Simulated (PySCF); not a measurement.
**CH6Si (methylsilane) at 6 levels**

Wanted: a comparison of 6 runs (HF/3-21G, B2PLYP/def2-TZVP, M06-L/def2-TZVP, PBE0/def2-TZVP, SVWN5/def2-TZVP, TPSS/def2-TZVP) of CH6Si (methylsilane). Input form: a Python script.

The calculation is run with PySCF 2.14.0.

2 further runs of the same task are left out: 2 set aside as unsound or not needed.

**What is known from experiment.**

Methylsilane is a symmetric rotor whose threefold axis runs along the C–Si bond. A compilation of rotational spectroscopy gives the rotational constant B, perpendicular to that axis, as 10968.96 MHz [5]. The compiled C–Si bond length is 1.867 Å [4], and the compiled electric dipole moment of the gas-phase molecule is 0.735 D [1].

The gas-phase heat of formation from the elements is listed as −8.0 kcal/mol, a compiled experimental value [3]. For breaking one Si–H bond to give CH₃SiH₂ and H, a reference work lists an enthalpy of 374.9 kJ/mol at 298 K [6]; this is an older value, and later work puts it higher. Zero-point energy, only partly offset by thermal terms, places this enthalpy roughly 20 kJ/mol below the static bond energy.

Fragmentation on ionization was studied in the gas phase by electron impact with the retarding potential difference method. The compiled appearance energies are 11.45 ± 0.05 eV for CH₄Si⁺, formed with loss of H₂, 11.80 ± 0.05 eV for CH₅Si⁺, formed with loss of H, and 14.05 ± 0.05 eV for CH₃Si⁺, formed with loss of H₂ and H [2]. Among these three channels, loss of H₂ thus opens first, 0.35 eV below loss of a hydrogen atom. These energies are onsets of ion formation, not adiabatic reaction energies.

Sources

[1] a printed reference work, on gas-phase electric dipole moments of small molecules
[2] a printed reference work, on ionization and appearance potentials of silicon compounds
[3] a printed reference work, on calculated and experimental heats of formation of molecules
[4] a printed reference work, on pi bonding and geometry of small molecules
[5] a printed reference work, on rotational energy levels of symmetric rotor molecules
[6] a printed reference work, on bond dissociation energies of polyatomic molecules

This is context; the session makes no direct comparison.

### 1 The system as given

CH6Si: 8 atoms, total charge 0, spin state singlet. SMILES: `C[SiH3]`. The C1–Si2 distance was set to 3.367 Å, away from the relaxed value. At this shape a bond of the SMILES string is far longer than usual.

Bond lengths: C1–H3 1.092 Å, C1–H4 1.092 Å, C1–H5 1.092 Å, Si2–H6 1.488 Å, Si2–H7 1.488 Å, Si2–H8 1.488 Å. Angles: H3–C1–H4 108.1°, H3–C1–H5 108.1°, H4–C1–H5 108.1°, H6–Si2–H7 108.2°, H6–Si2–H8 108.2°, H7–Si2–H8 108.2°.

### 2 The energy at HF/3-21G (run 1)

The input, job.py:

```python
from pyscf import gto

mol = gto.M(
    atom='''
C   -0.456629   0.603163  -2.365704
Si   0.162420  -0.214550   0.841500
H   -1.515599   0.475933  -2.600984
H    0.120341  -0.027997  -3.045204
H   -0.188529   1.644143  -2.559264
H   -0.624960   0.646220   1.765390
H    1.605560  -0.040010   1.159870
H   -0.203110  -1.633210   1.102780
''',
    max_memory=1860,
    charge=0,
    basis='3-21g',
    verbose=3,
)

mf = mol.RHF()
mf.conv_tol = 1e-10
mf.kernel()
if not mf.converged:
    mf = mf.newton().run(mf.mo_coeff, mf.mo_occ)

e_tot = mf.e_tot
print('Final energy', e_tot)
```

Run with:

```bash
$ OMP_NUM_THREADS=1 python job.py
```

The program printed:

```text
converged SCF energy = -328.358319574848
Final energy -328.35831957484834
```

Run time: 1.3 s. Hardware: 1 thread of Arm Neoverse N1, shared host; peak memory 0.12 GiB.

### 3 The energy at B2PLYP/def2-TZVP (run 2)

The input, calc.py:

```python
from pyscf import gto, dft, mp

mol = gto.M(
    atom='''
C     -0.456629     0.603163    -2.365704
Si     0.162420    -0.214550     0.841500
H     -1.515599     0.475933    -2.600984
H      0.120341    -0.027997    -3.045204
H     -0.188529     1.644143    -2.559264
H     -0.624960     0.646220     1.765390
H      1.605560    -0.040010     1.159870
H     -0.203110    -1.633210     1.102780
''',
    charge=0,
    verbose=3,
    basis='def2-tzvp',
    max_memory=1860,
    spin=0,
)

ks = dft.RKS(mol)
ks.xc = '0.53*HF + 0.47*B88, 0.73*LYP'
ks.conv_tol = 1e-10
ks.grids.level = 5
ks.kernel()
if not ks.converged:
    ks = ks.newton().run(ks.mo_coeff, ks.mo_occ)

pt = mp.MP2(ks, frozen=6).run()
energy = ks.e_tot + 0.27 * pt.e_corr
print('PT2 part  %.8f' % (0.27 * pt.e_corr))
print('Final energy', energy)
```

Run with:

```bash
$ OMP_NUM_THREADS=1 python calc.py
```

The program printed:

```text
converged SCF energy = -330.802475228227
E(RMP2) = -331.207122500581  E_corr = -0.404647272353895
E(SCS-RMP2) = -331.229483683902  E_corr = -0.427008455675491
PT2 part  -0.10925476
Final energy -330.9117299917622
```

Wall time 24 s (1 thread of Arm Neoverse N1, shared host); peak memory 0.52 GiB.

Runs 3 to 5 aren't shown in full; the table further down has their settings and results.

### 4 A single-point energy at TPSS/def2-TZVP (run 6)

The input, input.py:

```python
from pyscf import gto, dft

mol = gto.M(
    atom='''
C   -0.456629   0.603163  -2.365704
Si   0.162420  -0.214550   0.841500
H   -1.515599   0.475933  -2.600984
H    0.120341  -0.027997  -3.045204
H   -0.188529   1.644143  -2.559264
H   -0.624960   0.646220   1.765390
H    1.605560  -0.040010   1.159870
H   -0.203110  -1.633210   1.102780
''',
    basis='def2-tzvp',
    max_memory=1860,
    verbose=3,
)

mf = dft.RKS(mol)
mf.xc = 'tpss'
mf.grids.level = 5
mf.conv_tol = 1e-10
mf.kernel()
if not mf.converged:
    mf = mf.newton().run(mf.mo_coeff, mf.mo_occ)

e_tot = mf.e_tot
print('E = %.10f Eh' % e_tot)
```

Run with:

```bash
$ OMP_NUM_THREADS=1 python input.py
```

The program printed:

```text
converged SCF energy = -331.132332914327
E = -331.1323329143 Eh
```

It took 65 s on 1 thread of Arm Neoverse N1, shared host; peak memory 0.58 GiB.

### 5 All runs side by side

| run | level | frozen core orbitals | integration grid | energy (Eh) | dipole moment (D) | HOMO energy (eV) | LUMO energy (eV) | wall time |
| --- | --- | --- | --- | --- | --- | --- | --- | --- |
| 1 | HF/3-21G | – | – | -328.358320 | 0.75 | -7.85 | 0.36 | 1.3 s |
| 2 | B2PLYP/def2-TZVP | 6 | 5 | -330.911730 | 0.36 | -6.96 | -1.88 | 24 s |
| 3 | M06-L/def2-TZVP | – | 5 | -331.081579 | 0.39 | -5.72 | -3.59 | 58 s |
| 4 | PBE0/def2-TZVP | – | 5 | -330.899477 | 0.33 | -6.46 | -3.05 | 25 s |
| 5 | SVWN5/def2-TZVP | – | 5 | -329.499332 | 0.31 | -5.84 | -3.95 | 19 s |
| 6 | TPSS/def2-TZVP | – | 5 | -331.132333 | 0.18 | -5.74 | -3.67 | 65 s |

### 6 Results

```
            quantity          value
 run 6: total energy  -331.13233 Eh
run 6: dipole moment         0.18 D
  run 6: HOMO energy       -5.74 eV
  run 6: LUMO energy       -3.67 eV
run 6: HOMO–LUMO gap        2.07 eV
```

In words: The dipole moment (its size) runs from 0.18 D (TPSS/def2-TZVP) to 0.75 D (HF/3-21G). The two ends differ in method and basis. The two dipoles point in opposite directions. The HOMO–LUMO gap runs from 1.89 eV (SVWN5/def2-TZVP) to 8.22 eV (HF/3-21G). Totals of different functionals can't be ranked against each other. In runs 1, 2, 3, 4, 5, 6 a closed-shell determinant meets a far-stretched bond, which it describes badly. All runs together took 3.2 min, the longest 65 s.
